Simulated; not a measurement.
# One shape, several levels: B2 (SMILES B#B)

Aim: a comparison of 6 runs (U-wB97X/3-21G, UB3LYP/6-31G, UPBE0/6-31G, UBCCD(T)/3-21G, UBCCD(T)/6-31G, UCCSD(T)/6-31G) of B2. 

The calculation is run with an electronic-structure code.

45 further runs of the same task are left out: 2 that didn't finish, 43 set aside as unsound or not needed.

**What is known from experiment.**

Diboron, B₂: measured properties of the free molecule

The values refer to gaseous B₂ in its triplet ground state, X ³Σg⁻, and all are taken from reference works. The bond length is given as 1.59 Å [1] and, for the equilibrium distance, as 1.589 Å [2]; the two agree to within rounding. The rotational constant Bₑ, from electronic spectroscopy, is 1.212 cm⁻¹ [4]. With the mass of ¹¹B it corresponds to the same bond length, so it is best compared with a calculation for ¹¹B₂. The harmonic stretching wavenumber ωₑ is 1051.3 cm⁻¹, also from electronic spectroscopy [4], and appears elsewhere as 1051 cm⁻¹ [3]. Anharmonicity has been removed from it, so its counterpart is a computed harmonic wavenumber, not a computed fundamental.

The bond strength is known much less closely. A bond enthalpy of 290 kJ/mol is given for B₂ → 2 B [5], a rounded textbook figure. Two older values are a dissociation energy of 3.0 ± 0.5 eV [1], which is also about 290 kJ/mol, and a D₀ of 276 ± 21 kJ/mol [6]. The three agree within the stated uncertainties, which are too wide to discriminate between calculations of good quality.

Sources

[1] a printed reference work, on molecular orbitals and bonding in diatomic molecules
[2] a printed reference work, on semiempirical orbital calculations compared with observed diatomic molecules
[3] a printed reference work, on vibrational spectra of diatomic molecules
[4] a printed reference work, on spectroscopic constants of diatomic molecules
[5] a printed reference work, on molecular orbitals of second-row diatomic molecules
[6] a printed reference work, on spatial-energy parameters and molecular dissociation energies

The runs below aren't set against these values.

## (1) The system as given

B2: 2 atoms, total charge 0, spin state triplet. As SMILES, `B#B`. The B2–B1 distance was set to 3.513 Å, away from the relaxed value.

## (2) The energy at U-wB97X/3-21G (run 1)

Input file in.yaml:

```yaml
crystal:
  periodic: [false, false, false]
  atoms:
    - symbol: B
      position_ang: [0.000000, 0.000000, -2.107680]
    - symbol: B
      position_ang: [0.000000, 0.000000, 1.405120]
basis:
  gaussian: {orbitals: 3-21G.json}
magnetization: {spin_polarized: true, initial_magnetization: 2}
hamiltonian: {xc: {name: wB97X}}
accuracy: high
```

The basis set 3-21G is read from a file made from the Basis Set Exchange's data (not shown).

Started as:

```console
$ dft run in.yaml --threads 1 --pin off --max-ram 2610MiB --events-out events.jsonl --progress --plain --runs-dir runs
```

What it wrote:

```text
Warning: RAYON_NUM_THREADS=1 ignored (pool sized by the plan → 1); use --threads N
Functional definition: wB97X
  name "wB97X"
  parameter omega = 0.3/bohr
  parameter cx = 0.157706
  parameter cx1 = 0.726479
  parameter cx2 = 1.04760
  parameter cx3 = -5.70635
  parameter cx4 = 13.2794
  parameter css1 = -4.33879
  parameter css2 = 18.2308
  parameter css3 = -31.7430
  parameter css4 = 17.2901
  parameter cos1 = 2.37031
  parameter cos2 = -11.3995
  parameter cos3 = 6.58405
  parameter cos4 = -3.78132
  exchange = spin_sum(e_x_unif_sr(omega)*poly(b97_u_x, 1 - cx, cx1, cx2, cx3, cx4)) + cx*exact_x_sr(omega)
      + exact_x_lr(omega)
  correlation = spin_sum(e_c_pw_same_spin*poly(b97_u_same, 1, css1, css2, css3, css4))
      + integral(e_c_pw_opposite_spin*poly(b97_u_opposite, 1, cos1, cos2, cos3, cos4))
377 factors; integrals over basis functions are off by at most 2.0e-9 eV
180 factors; integrals over basis functions are off by at most 1.9e-9 eV
mean field evaluation 1: about -1332.8648 eV, gradient 1.7e0 eV
mean field evaluation 2: about -1332.9164 eV, gradient 6.6e-1 eV
mean field evaluation 4: about -1332.9264 eV, gradient 3.4e-1 eV
mean field evaluation 8: about -1332.9324 eV, gradient 2.1e-3 eV
mean field evaluation 16: about -1332.9324 eV, gradient 7.7e-6 eV
mean field evaluation 32: about -1333.9195 eV, gradient 3.7e-3 eV
mean field evaluation 64: about -1332.9346 eV, gradient 7.0e-2 eV
mean field -1333.91946010 eV, -49.0206359955 hartree, gradient 7.5e-9 eV, S^2 2.003299; 6 other end points of the search recorded, 0 dependent functions left out
reference -1333.91945889 eV, -49.0206359512 hartree; 6, 4 occupied and 12, 14 virtual orbitals, 377 factors
Total energy: -1333.91945889 eV, -49.0206359512 hartree
```

It took 24 s on 1 thread of Arm Neoverse N1, shared host; peak memory 0.21 GiB.

## (3) The energy at UB3LYP/6-31G (run 2)

Input file input.yaml:

```yaml
crystal:
  periodic: [false, false, false]
  atoms:
    - {symbol: B, position_ang: [0.000000, 0.000000, -2.107680]}
    - {symbol: B, position_ang: [0.000000, 0.000000, 1.405120]}
basis:
  gaussian:
    orbitals: 6-31G
accuracy: high
magnetization:
  spin_polarized: true
  initial_magnetization: 2
hamiltonian:
  xc: {name: B3LYP}
```

Started as:

```console
$ dft run input.yaml --threads 1 --pin off --max-ram 2610MiB --events-out events.jsonl --progress --plain --runs-dir runs
```

What it wrote (excerpt; [...] marks lines left out):

```text
Warning: RAYON_NUM_THREADS=1 ignored (pool sized by the plan → 1); use --threads N
Functional definition: B3LYP
  name "B3LYP"
[...]
407 factors; integrals over basis functions are off by at most 1.7e-9 eV
[...]
mean field -1341.86194205 eV, -49.3125168238 hartree, gradient 2.4e-8 eV, S^2 2.001428; 18 other end points of the search recorded, 0 dependent functions left out
reference -1341.86197378 eV, -49.3125179898 hartree; 6, 4 occupied and 12, 14 virtual orbitals, 407 factors
Total energy: -1341.86197378 eV, -49.3125179898 hartree
```

Wall time 13 s (1 thread of Arm Neoverse N1, shared host).

Run 3 isn't shown in full; the table further down has it.

## (4) The energy at UBCCD(T)/3-21G (run 4)

Input file molecule.yaml:

```yaml
crystal:
  periodic: [false, false, false]
  atoms:
    - {symbol: B, position_ang: [0.000000, 0.000000, -2.107680]}
    - {symbol: B, position_ang: [0.000000, 0.000000, 1.405120]}
basis:
  gaussian:
    orbitals: 3-21G.json
magnetization:
  spin_polarized: true
  initial_magnetization: 2
correlation:
  method: bccd_t
  frozen_orbitals: {B: 1}
accuracy: high
scf:
  omitted_lower_state_checks: [cluster_reference, increment]
```

The basis set 3-21G is read from a file made from the Basis Set Exchange's data (not shown).

Started as:

```console
$ dft run molecule.yaml --threads 1 --pin off --max-ram 2610MiB --events-out events.jsonl --progress --plain --runs-dir runs
```

What it wrote:

```text
Warning: RAYON_NUM_THREADS=1 ignored (pool sized by the plan → 1); use --threads N
[... 21 lines left out ...]
2 core orbitals not correlated: weight in the atoms' cores, before any rotation towards them, 1.000 or more for the frozen orbitals, at most 0.000 for the correlated occupied ones
[... 41 lines left out ...]
Total energy: -1329.68548301 eV, -48.8650402075 hartree
Checks for a lower state left out: cluster_reference, increment
```

Run time: 1.2 s. Hardware: 1 thread of Arm Neoverse N1, shared host.

Run 5 isn't shown in full; the table further down has it.

## (5) The energy at UCCSD(T)/6-31G (run 6)

Input file job.yaml:

```yaml
crystal:
  periodic: [false, false, false]
  atoms:
    - {symbol: B, position_ang: [0.000000, 0.000000, -2.107680]}
    - {symbol: B, position_ang: [0.000000, 0.000000, 1.405120]}
basis:
  gaussian:
    orbitals: 6-31G
correlation:
  method: ccsd_t
  frozen_orbitals: {B: 1}
magnetization:
  spin_polarized: true
  initial_magnetization: 2
accuracy: high
scf:
  omitted_lower_state_checks: [cluster_reference, increment]
```

Started as:

```console
$ dft run job.yaml --threads 1 --pin off --max-ram 2610MiB --events-out events.jsonl --progress --plain --runs-dir runs
```

What it wrote:

```text
Warning: RAYON_NUM_THREADS=1 ignored (pool sized by the plan → 1); use --threads N
[... 21 lines left out ...]
2 core orbitals not correlated: weight in the atoms' cores, before any rotation towards them, 1.000 or more for the frozen orbitals, at most 0.000 for the correlated occupied ones
[... 42 lines left out ...]
Total energy: -1336.81563561 eV, -49.1270684826 hartree
Checks for a lower state left out: cluster_reference, increment
```

Wall time 1.1 s (1 thread of Arm Neoverse N1, shared host).

## (6) The series

```
run           level  frozen core orbitals  energy (Eh)   ⟨S²⟩  wall time
  1   U-wB97X/3-21G                     –   -49.020636  2.003       24 s
  2    UB3LYP/6-31G                     –   -49.312518  2.001       13 s
  3     UPBE0/6-31G                     –   -49.223403  2.002      9.9 s
  4  UBCCD(T)/3-21G                     2   -48.865040  2.003      1.2 s
  5  UBCCD(T)/6-31G                     2   -49.127089  2.003      1.3 s
  6  UCCSD(T)/6-31G                     2   -49.127068  2.003      1.1 s
```

## (7) Outcome

| quantity | value |
| --- | --- |
| run 6: total energy | -49.12707 Eh |
| run 6: correlation energy (2 core orbitals frozen) | -85.9 mEh |
| run 6: (T) correction | -0.92 mEh |
| run 6: ⟨S²⟩ of the reference determinant | 2.003 |
| run 6: T1 diagnostic | 0.015 |

What this shows: Totals of different functionals can't be ranked against each other. All runs together took 51 s, the longest 24 s.
